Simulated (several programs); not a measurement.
# Many methods on one cell: BN (zincblende)

Measured values to be reproduced:
- band gap: 6.4 eV (indirect gap at room temperature; 300 K; a printed reference work on band gaps of semiconductors and isotope table)
- bulk modulus: 369 GPa (experimental bulk modulus; a printed reference work on properties of diamond-like superhard materials)
- volume: 5.905 Å³ an atom (from the lattice constants; cubic lattice parameter; 300 K; a printed reference work on lattice parameters and strain in semiconductor alloys)

Zincblende BN, relaxed with r2SCAN in the unnamed code, was computed with several methods. Space group F-43m (No. 216), cubic; a = 3.610 Å in the conventional setting, 5.88 Å³ an atom. Around B lie 4 N at 1.56 Å; around N lie 4 B at 1.56 Å. The values are computed, spin-unpolarised.

```xyz
2
Lattice="0.0000 1.8048 1.8048 1.8048 0.0000 1.8048 1.8048 1.8048 0.0000" Properties=species:S:1:pos:R:3 pbc="T T T"
B     0.0000    0.0000    0.0000
N     0.9024    0.9024    0.9024
```

Gaps and times are for a single point on this cell; volume and bulk modulus come from each method's own relaxation or energy curve at fixed shape. Times are rough, from shared hosts (Arm Neoverse V2; Intel Xeon Platinum 8488C; NVIDIA H100 80GB HBM3), and each method has its own mesh and cell size. Gaps from k meshes are read at a limited set of points (mesh, symmetry points, PBE's band edges), so each method's own least gap may be somewhat smaller. Force fields have no electrons; where one was fitted to this phase, its volume and modulus reflect the fit. Minimal bases can be far off for gaps. Times of the plane-wave ladder aren't listed, since it ran on unlike processors and cards. GLLB-SC's gap includes the derivative discontinuity. G0W0 is at finite bands, cutoff and mesh. d marks a direct gap, i an indirect one (no mark: not told apart), a dash a value that wasn't computed or didn't pass its checks.

```
                               method              kind  gap (eV)  own volume (Å³/atom)  bulk modulus (GPa)  atoms computed  processor time
                               PBEsol         semilocal         –                  5.86                   –               2               –
                    BN.extep (LAMMPS)       force field         –                  5.63                 402               2               –
                 BNC.tersoff (LAMMPS)       force field         –                  5.33                 466               2               –
 light PBE (260 eV and a coarse mesh)  light plane-wave    4.40 i                     –                   –               2          0.32 s
      non-self-consistent DFTB (CP2K)     tight binding    9.57 d                     –                   –               2               –
                                  PBE         semilocal    4.48 i                  5.95                 372               2               –
                                  LDA         semilocal    4.37 i                  5.74                   –               2               –
                               r2SCAN         semilocal    5.00 i                  5.88                 392               2               –
                       GLLB-SC (GPAW)   model potential      5.88                     –                   –               2               –
   G0W0@LDA (140 eV screening cutoff)         many-body      5.97                     –                   –               2               –
               PBE/single zeta (GPAW)       small basis    6.48 i                     –                   –               2               –
                       PBE/SZV (CP2K)       small basis    8.49 i                  6.19                 365               2               –
                      PBE/DZVP (CP2K)       small basis    4.54 i                  5.97                 366               2               –
                                HSE06            hybrid    5.79 i                  5.81                   –               2               –
                                 PBE0            hybrid    6.56 i                     –                   –               2               –
                         Hartree-Fock    exact exchange   13.73 i                     –                   –               2               –
G0W0@r2SCAN (180 eV screening cutoff)         many-body      6.28                     –                   –               2               –
                              r2SCAN0            hybrid    6.89 i                     –                   –               2               –
                             DDH-PBE0            hybrid    6.28 i                     –                   –               2               –
  G0W0@PBE0 (180 eV screening cutoff)         many-body      6.73                     –                   –               2               –
   G0W0@PBE (260 eV screening cutoff)         many-body      6.19                     –                   –               2               –
 G0W0@HSE06 (180 eV screening cutoff)         many-body      6.57                     –                   –               2               –
```

Against HSE06 (5.79 eV) and with closed or daggered gaps left aside, the nearest gap at the points sampled is that of GLLB-SC (GPAW) (+0.09 eV) and the farthest that of Hartree-Fock (+7.94 eV). HSE06 is only a yardstick of convenience: for gaps this wide it usually falls short of measured ones, so a larger value can be the better one.

Volumes against r2SCAN's: PBEsol -0.3 %, BN.extep (LAMMPS) -4.3 %, BNC.tersoff (LAMMPS) -9.3 %, PBE +1.2 %, LDA -2.4 %, PBE/SZV (CP2K) +5.3 %, PBE/DZVP (CP2K) +1.6 %, HSE06 -1.1 %.

Comparison with experiment:
- Band gap, measured 6.4 eV: light PBE (260 eV and a coarse mesh) -2.00 eV, non-self-consistent DFTB (CP2K) +3.17 eV, PBE -1.92 eV, LDA -2.03 eV, r2SCAN -1.40 eV, GLLB-SC (GPAW) -0.52 eV, G0W0@LDA (140 eV screening cutoff) -0.43 eV, PBE/single zeta (GPAW) +0.08 eV, PBE/SZV (CP2K) +2.09 eV, PBE/DZVP (CP2K) -1.86 eV, HSE06 -0.61 eV, PBE0 +0.16 eV, Hartree-Fock +7.33 eV, G0W0@r2SCAN (180 eV screening cutoff) -0.12 eV, r2SCAN0 +0.49 eV, DDH-PBE0 -0.12 eV, G0W0@PBE0 (180 eV screening cutoff) +0.33 eV, G0W0@PBE (260 eV screening cutoff) -0.21 eV, G0W0@HSE06 (180 eV screening cutoff) +0.17 eV.
- Bulk modulus, measured 369 GPa: BN.extep (LAMMPS) +9.0 %, BNC.tersoff (LAMMPS) +26.3 %, PBE +0.7 %, r2SCAN +6.2 %, PBE/SZV (CP2K) -1.0 %, PBE/DZVP (CP2K) -0.9 %.
- Volume, measured 5.905 Å³ an atom: PBEsol -0.8 %, BN.extep (LAMMPS) -4.7 %, BNC.tersoff (LAMMPS) -9.7 %, PBE +0.8 %, LDA -2.8 %, r2SCAN -0.4 %, PBE/SZV (CP2K) +4.8 %, PBE/DZVP (CP2K) +1.2 %, HSE06 -1.6 %.
The calculations are for a static lattice; samples hold vibrations, temperature and, in optical gaps, excitons. A measured value is shown where most reports agree with it, and only for the quantities listed.
